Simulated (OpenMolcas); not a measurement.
# One shape, several levels: SiH3Br (SMILES [SiH3]Br)

We compute a comparison of 6 runs (B2PLYP/def2-TZVP, BHLYP/def2-TZVP, M06-L/def2-TZVP, SVWN5/def2-TZVP, TPSS/def2-TZVP, revPBE/def2-TZVP) of SiH3Br. 

The results are computed with OpenMolcas 26.06.

1 further run of the same task is left out (set aside as unsound or not needed).

**Experimental background.**

All values here refer to gaseous SiH₃Br and are taken from reference compilations.

Microwave spectroscopy gives the Si–Br bond length. One compilation lists 2.210 Å [4]; another lists 2.209 Å [3], an old value that is labelled as an equilibrium length but is probably an effective one. An effective length includes zero-point motion and would normally exceed the minimum-energy distance by a few thousandths of an ångström, more than the difference between the two entries.

Four of the molecule's six fundamentals, all from vibrational spectroscopy, are given here. The two Si–H stretches nearly coincide, with the symmetric ν₁ (a₁) at 2200 cm⁻¹ and the degenerate ν₄ (e) at 2196 cm⁻¹ [2]. The symmetric SiH₃ deformation ν₂ (a₁) lies at 930 cm⁻¹, and the Si–Br stretch ν₃ (a₁) at 430 cm⁻¹ [2]. These are observed transitions, not harmonic frequencies. Anharmonicity matters most for the Si–H stretches, whose harmonic wavenumbers lie higher by roughly 80 cm⁻¹, far more than the separation of ν₁ and ν₄.

Gas-phase measurement of the electric dipole moment gives a total of 1.33 ± 0.03 D [1].

Photoelectron spectroscopy of the gas gives a Si 2p binding energy of 108.0 eV [5], quoted as one energy for the 2p level as a whole.

Sources

[1] a printed reference work, on gas-phase electric dipole moments of inorganic molecules
[2] a printed reference work, on vibrational frequencies of small polyatomic molecules
[3] a printed reference work, on microwave rotational spectra and molecular bond lengths
[4] a printed reference work, on gas-phase molecular structures of inorganic molecules
[5] a printed reference work, on core-level binding energies from photoelectron spectroscopy

The runs below aren't set against these values.

**1. The molecule**

The species is SiH3Br (5 atoms), meant as a singlet with charge 0. As SMILES, `[SiH3]Br`. The Si1–H4 distance was set to 1.925 Å, away from the relaxed value.

Bond lengths: Si1–Br2 2.219 Å, Si1–H3 1.481 Å, Si1–H5 1.481 Å. Angles: Br2–Si1–H3 108.4°, Br2–Si1–H5 108.4°, H3–Si1–H5 110.5°. A long bond or contact: Si1–H4 1.925 Å.

**2. The energy at B2PLYP/def2-TZVP (run 1)**

File input.xyz:

```xyz
5

Si    -0.003994     0.292314     0.304465
Br     1.996446    -0.468916     0.890935
H     -0.921124     0.131044     1.455535
H     -0.625550    -0.731350    -1.202270
H      0.127916     1.721774    -0.057925
```

File job.inp:

```
* BrH3Si Kohn-Sham DFT
>>> EXPORT MOLCAS_PRINT=2
&GATEWAY
BasLib=$CurrDir
Coord=input.xyz
Basis=def2-TZVP
Group=NoSym
&SEWARD
GridInput
Grid=UltraFine
End of Grid
&SCF
KSDFT=B2PLYP_SCF
Thresholds=1e-10 1e-07 1e-07 1e-05
PrOrbitals=1 1
&MBPT2
Frozen=14
```

The basis set def2-TZVP is read from a file made from the Basis Set Exchange's data (not shown).

Command:

```bash
export MOLCAS_MEM=1860
pymolcas job.inp > job.log
```

What it wrote:

```text
--- Start Module: gateway ---
[...]
--- Stop Module: gateway /rc=_RC_ALL_IS_WELL_ ---
[...]
      Basis functions          103
[...]
--- Start Module: scf ---
[...]
       Convergence after  13 Iterations
[...]
::    Total KS-DFT energy                           -2864.8166862368
[...]
      Total spin, S                                     0.0000000000
[...]
      Total electronic charge=   52.000000
      Total            charge=   -0.000000
[...]
      Dipole Moment (debye):
      Origin of the operator (angstrom)=    1.4194   -0.2520    0.7189
                   X= -9.1074E-01               Y=  7.8108E-01               Z=  1.8968E-01           Total=  1.2147E+00
      Quadrupole Moment (debye*angstrom):
[...]
--- Stop Module: scf /rc=_RC_ALL_IS_WELL_ ---
[...]
--- Start Module: mbpt2 ---
[...]
 ###    WARNING: MP2 implementation intended for RHF references only         ###
 ###############################################################################
MBPT2 WARNING: Reference function according to RunFile:KS-DFT
I'll assume you know what you're doing and continue
WARNING!
Default frozen orbitals as non valence orbitals is overwritten by user input.
Default values:  16
[...]
       Reference weight ( Cref**2 )         =        0.82891
::    Total MBPT2 energy                            -2865.2961686454
[...]
      Total MBPT2 calculations                           0.62      0.69
--- Stop Module: mbpt2 /rc=_RC_ALL_IS_WELL_ ---
[...]
```

Wall time 36 s (1 thread of Arm Neoverse N1, shared host); peak memory 0.58 GiB.

**3. The energy at BHLYP/def2-TZVP (run 2)**

File calc.input:

```
>>> EXPORT MOLCAS_PRINT=2
&GATEWAY
BasLib
$CurrDir
Coord
5
angstrom
Si      -0.003994       0.292314       0.304465
Br       1.996446      -0.468916       0.890935
H       -0.921124       0.131044       1.455535
H       -0.625550      -0.731350      -1.202270
H        0.127916       1.721774      -0.057925
Basis
def2-TZVP
Group
NoSym
&SEWARD
GridInput
Grid=UltraFine
End of Grid
&SCF
KSDFT
HYB_GGA_XC_BHANDHLYP
Thresholds
1e-10 1e-07 1e-07 1e-05
PrOrbitals
1
```

The basis set def2-TZVP is read from a file made from the Basis Set Exchange's data (not shown).

Command:

```bash
export MOLCAS_MEM=1860
pymolcas calc.input > calc.log
```

What it wrote:

```text
--- Start Module: gateway ---
[...]
--- Stop Module: gateway /rc=_RC_ALL_IS_WELL_ ---
--- Start Module: seward ---
[...]
      Basis functions          103
--- Stop Module: seward /rc=_RC_ALL_IS_WELL_ ---
[...]
--- Start Module: scf ---
[...]
       Convergence after  13 Iterations
[...]
::    Total KS-DFT energy                           -2865.4470737700
[...]
      Total spin, S                                     0.0000000000
[...]
      Total electronic charge=   52.000000
      Total            charge=   -0.000000
[...]
      Dipole Moment (debye):
      Origin of the operator (angstrom)=    1.4194   -0.2520    0.7189
                   X= -9.2062E-01               Y=  7.7381E-01               Z=  1.7520E-01           Total=  1.2153E+00
      Quadrupole Moment (debye*angstrom):
[...]
--- Stop Module: scf /rc=_RC_ALL_IS_WELL_ ---
[...]
```

It took 35 s on 1 thread of Arm Neoverse N1, shared host; peak memory 0.58 GiB.

Runs 3 to 5 aren't shown in full; the table further down has their settings and results.

**4. The energy at revPBE/def2-TZVP (run 6)**

File coord.xyz:

```xyz
5

Si    -0.003994     0.292314     0.304465
Br     1.996446    -0.468916     0.890935
H     -0.921124     0.131044     1.455535
H     -0.625550    -0.731350    -1.202270
H      0.127916     1.721774    -0.057925
```

File job.input:

```
>>> EXPORT MOLCAS_PRINT=2
&GATEWAY
BASLIB = $CurrDir
COORD = coord.xyz
BASIS = def2-TZVP
GROUP = NoSym
&SEWARD
GRIDINPUT
Grid=UltraFine
End of Grid
&SCF
KSDFT = revPBE
THRESHOLDS = 1e-10 1e-07 1e-07 1e-05
PRORBITALS = 1 1
```

The basis set def2-TZVP is read from a file made from the Basis Set Exchange's data (not shown).

Command:

```bash
export MOLCAS_MEM=1860
pymolcas job.input > job.log
```

What it wrote:

```text
--- Start Module: gateway ---
[...]
--- Stop Module: gateway /rc=_RC_ALL_IS_WELL_ ---
--- Start Module: seward ---
[...]
      Basis functions          103
--- Stop Module: seward /rc=_RC_ALL_IS_WELL_ ---
[...]
--- Start Module: scf ---
[...]
       Convergence after  16 Iterations
[...]
::    Total KS-DFT energy                           -2865.1788196910
[...]
      Total spin, S                                     0.0000000000
[...]
      Total electronic charge=   52.000000
      Total            charge=   -0.000000
[...]
      Dipole Moment (debye):
      Origin of the operator (angstrom)=    1.4194   -0.2520    0.7189
                   X= -7.2181E-01               Y=  6.6724E-01               Z=  2.0098E-01           Total=  1.0033E+00
      Quadrupole Moment (debye*angstrom):
[...]
--- Stop Module: scf /rc=_RC_ALL_IS_WELL_ ---
[...]
```

Run time: 41 s. Hardware: 1 thread of Arm Neoverse N1, shared host; peak memory 0.58 GiB.

**5. All runs side by side**

| run | level | frozen core orbitals | energy (Eh) | dipole moment (D) | HOMO energy (eV) | LUMO energy (eV) | wall time |
| --- | --- | --- | --- | --- | --- | --- | --- |
| 1 | B2PLYP/def2-TZVP | 14 | -2864.946146 | 1.21 | -9.30 | 0.47 | 36 s |
| 2 | BHLYP/def2-TZVP | – | -2865.447074 | 1.22 | -9.36 | 0.17 | 35 s |
| 3 | M06-L/def2-TZVP | – | -2865.364558 | 0.99 | -7.28 | -1.18 | 57 s |
| 4 | SVWN5/def2-TZVP | – | -2860.725212 | 1.09 | -7.16 | -1.79 | 28 s |
| 5 | TPSS/def2-TZVP | – | -2865.397014 | 1.06 | -7.25 | -1.38 | 56 s |
| 6 | revPBE/def2-TZVP | – | -2865.178820 | 1.00 | -7.06 | -1.56 | 41 s |

**6. Outcome**

| quantity | value |
| --- | --- |
| run 6: total energy | -2865.17882 Eh |
| run 6: dipole moment | 1.00 D |
| run 6: HOMO energy | -7.06 eV |
| run 6: LUMO energy | -1.56 eV |
| run 6: HOMO–LUMO gap | 5.50 eV |

The dipole moment (its size) runs from 0.99 D (M06-L/def2-TZVP) to 1.22 D (BHLYP/def2-TZVP). The HOMO–LUMO gap runs from 5.37 eV (SVWN5/def2-TZVP) to 9.77 eV (B2PLYP/def2-TZVP). A double hybrid's value is that of its SCF part. For B2PLYP the log adds the whole second-order term; the table takes 0.27 of it, as the functional is defined. Totals of different functionals can't be ranked against each other. All runs together took 4.2 min, the longest 57 s.
